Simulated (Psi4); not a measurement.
**PO (Phosphorus monoxide) at UCCSD/6-31+G(d,p) (spherical functions, sweep point 5)**

What is the vertical ionisation energy of PO (Phosphorus monoxide) at UCCSD/6-31+G** (spherical functions, sweep point 5)? 

The results are computed with Psi4 1.11.

7 further runs of the same task are left out: 5 that didn't finish, 2 set aside as unsound or not needed.

**Experimental background.**

Q: How long is the bond?
A: Ultraviolet spectroscopy gives an equilibrium length $r_e = 1.4759$ Å [6]. An older compiled distance is $147.4$ pm [5]. Another old value, $1.449$ Å [4], is too short: it disagrees with the rotational constant below, whereas $1.4759$ Å fits it.

Q: What is the rotational constant?
A: For $^{31}\mathrm{P}^{16}\mathrm{O}$ in its $X\,^2\Pi$ ground state, the compiled $B_e$ is $0.7337$ cm$^{-1}$ [1].

Q: How far is the ground state split?
A: The two components of $X\,^2\Pi$ lie $223.8$ cm$^{-1}$ apart, an old value read from the heads of electronic bands [8].

Q: How strongly does PO bind an electron?
A: Compiled electron affinities of the neutral radical are $1.092$ eV [3] and $1.11$ eV [2], the latter being the older value. Spin-orbit coupling lowers neutral PO by half the doublet splitting, so a calculation without it overestimates the affinity by roughly $0.01$ eV on this account.

Q: How strong is the bond?
A: The compiled bond energy is $141$ kcal/mol [7]. Zero-point vibration takes up roughly $2$ kcal/mol of the well depth, so a static calculation should give a larger figure than a dissociation energy counted from the lowest vibrational level.

Sources

[1] a printed reference work, on spectroscopic constants of diatomic molecules
[2] a printed reference work, on molecular dipole moments, polarizabilities and electron affinities
[3] a printed reference work, on electron affinities of atoms and small molecules
[4] a printed reference work, on dissociation energies and lengths of chemical bonds
[5] a printed reference work, on bond energies and lengths of gaseous monoxides
[6] a printed reference work, on gas-phase molecular structures of inorganic molecules
[7] a printed reference work, on lone pairs, electronegativity and diatomic bond energies
[8] a printed reference work, on spectroscopic constants of diatomic molecules

This is context; the session makes no direct comparison.

### Step 1. The system as given

PO has 2 atoms, charge 0, and is taken as a doublet. As SMILES, `O=[P]`. The coordinates come from a GFN2-xTB relaxation.

Bond lengths: O1–P2 1.455 Å.

### Step 2. A single-point energy at UCCSD/6-31+G(d,p) (spherical functions, sweep point 5)

The input, job.in:

```
memory 1600 mb

molecule {
  0 2
  O      0.000000     0.000000     0.000000
  P      0.000000     0.000000     1.455090
  units angstrom
  symmetry c1
}

set globals {
  reference       uhf
  puream          true
  scf_type        pk
  num_frozen_docc 6
  maxiter         150
}

E, wfn = energy('ccsd/6-31+G**', return_wfn=True)
print_variables()
```

Command:

```console
$ psi4 job.in job.out -n 1
```

job.out:

```text
[...]
  Running in c1 symmetry.
[...]
  Nuclear repulsion =   43.640781862565198
[...]
  Multiplicity = 2
[...]
  Nalpha       = 12
  Nbeta        = 11
[...]
    Number of basis functions: 40
[...]
   @UHF iter   1:  -415.45868594642809   -6.06705e-01   1.15092e-02 DIIS/ADIIS
[...]
   @UHF iter  17:  -415.55347169814291   -2.38742e-12   6.32297e-09 DIIS
[...]
   @S^2 Observed:                7.649070708E-01
[...]
    Orbital Energies [Eh]
    ---------------------
    Alpha Occupied:
       1A    -80.022751     2A    -20.601445     3A     -7.572806
       4A     -5.472271     5A     -5.463660     6A     -5.462395
       7A     -1.376247     8A     -0.766878     9A     -0.613129
      10A     -0.558814    11A     -0.530353    12A     -0.330294
    Alpha Virtual:
      13A      0.000744    14A      0.064731    15A      0.072507
      16A      0.092915    17A      0.103796    18A      0.227474
      19A      0.284044    20A      0.298472    21A      0.304362
      22A      0.379961    23A      0.541717    24A      0.559430
      25A      0.569533    26A      0.771402    27A      0.837262
[...]
  @UHF Final Energy:  -415.55347169814291
   => Energetics <=
    Nuclear Repulsion Energy =             43.6407818625651984
    One-Electron Energy =                -661.4491200604503547
    Two-Electron Energy =                 202.2548664997422350
    Total Energy =                       -415.5534716981429710
  UHF NO Occupations:
  HONO-2 :   10  A 1.9976394
  HONO-1 :   11  A 1.9961121
[...]
 Multipole Moments:
 ------------------------------------------------------------------------------------
     Multipole            Electronic (a.u.)      Nuclear  (a.u.)        Total (a.u.)
 ------------------------------------------------------------------------------------
 L = 1.  Multiply by 2.5417464519 to convert [e a0] to [Debye]
 Dipole X            :          0.0000000            0.0000000            0.0000000
 Dipole Y            :         -0.0000000            0.0000000           -0.0000000
 Dipole Z            :          1.5447846           -0.4605270            1.0842576
 Magnitude           :                                                    1.0842576
[...]
      * MP2 total energy                      = -415.829012282672295
[...]
      * CCSD total energy                     = -415.837781981976661
[...]
```

Wall time 3.9 s (1 thread of AMD EPYC 9R45 (Zen 5), shared host); peak memory 0.2 GiB.

### Step 3. The singlet cation

The input, calc.in:

```
memory 1.6 GB

molecule {
  1 1
  O      0.000000     0.000000     0.000000
  P      0.000000     0.000000     1.455090
  units angstrom
  symmetry c1
}

set {
  reference       rhf
  puream          true
  scf_type        pk
  num_frozen_docc 6
}

E, wfn = energy("ccsd/6-31+G**", return_wfn=True)
```

Command:

```console
$ psi4 -i calc.in -o calc.out -n 1
```

calc.out:

```text
[...]
  Running in c1 symmetry.
[...]
  Nuclear repulsion =   43.640781862565198
[...]
  Multiplicity = 1
[...]
  Nalpha       = 11
  Nbeta        = 11
[...]
    Number of basis functions: 40
[...]
   @RHF iter   1:  -415.13736037726426   -2.85380e-01   1.15111e-02 DIIS/ADIIS
[...]
   @RHF iter  10:  -415.24891670926570   -7.95808e-13   4.18184e-09 DIIS
[...]
    Orbital Energies [Eh]
    ---------------------
    Doubly Occupied:
       1A    -80.416002     2A    -20.947932     3A     -7.954955
       4A     -5.844908     5A     -5.844908     6A     -5.844695
       7A     -1.690285     8A     -1.057477     9A     -0.862359
      10A     -0.851233    11A     -0.851233
[...]
  @RHF Final Energy:  -415.24891670926570
   => Energetics <=
    Nuclear Repulsion Energy =             43.6407818625651984
    One-Electron Energy =                -653.4474281241925837
    Two-Electron Energy =                 194.5577295523616783
    Total Energy =                       -415.2489167092656999
[...]
 Multipole Moments:
 ------------------------------------------------------------------------------------
     Multipole            Electronic (a.u.)      Nuclear  (a.u.)        Total (a.u.)
 ------------------------------------------------------------------------------------
 L = 1.  Multiply by 2.5417464519 to convert [e a0] to [Debye]
 Dipole X            :         -0.0000000            0.0000000           -0.0000000
 Dipole Y            :         -0.0000000            0.0000000           -0.0000000
 Dipole Z            :          2.0905784           -0.4605270            1.6300513
 Magnitude           :                                                    1.6300513
[...]
      * MP2 total energy                      = -415.545009946197695
[...]
      * CCSD total energy                     = -415.545780408202575
[...]
```

Run time: 3.3 s. Hardware: 1 thread of AMD EPYC 9R45 (Zen 5), shared host; peak memory 0.2 GiB.

### Step 4. Summary of results

Level: UCCSD/6-31+G** (spherical functions, sweep point 5), 6 core orbitals frozen.

```
                                                              quantity          value
                                              doublet PO: total energy  -415.83778 Eh
doublet PO: HOMO energy (Hartree–Fock orbitals) (highest over α and β)       -8.99 eV
 doublet PO: LUMO energy (Hartree–Fock orbitals) (lowest over α and β)        0.02 eV
               doublet PO: correlation energy (6 core orbitals frozen)     -284.3 mEh
                         doublet PO: ⟨S²⟩ of the reference determinant          0.765
                                             doublet PO: T1 diagnostic          0.034
                                          singlet cation: total energy  -415.54578 Eh
                   singlet cation: HOMO energy (Hartree–Fock orbitals)      -23.16 eV
                   singlet cation: LUMO energy (Hartree–Fock orbitals)       -7.65 eV
                 singlet cation: HOMO–LUMO gap (Hartree–Fock orbitals)       15.52 eV
           singlet cation: correlation energy (6 core orbitals frozen)     -296.9 mEh
                                         singlet cation: T1 diagnostic          0.030
                    vertical ionisation energy (to the singlet cation)       7.946 eV
```

In words: Removing an electron at fixed nuclei costs 7.95 eV (183 kcal/mol). The T1 diagnostic (singlet cation) of 0.030 is above the customary mark for such species, so a single reference may not serve.
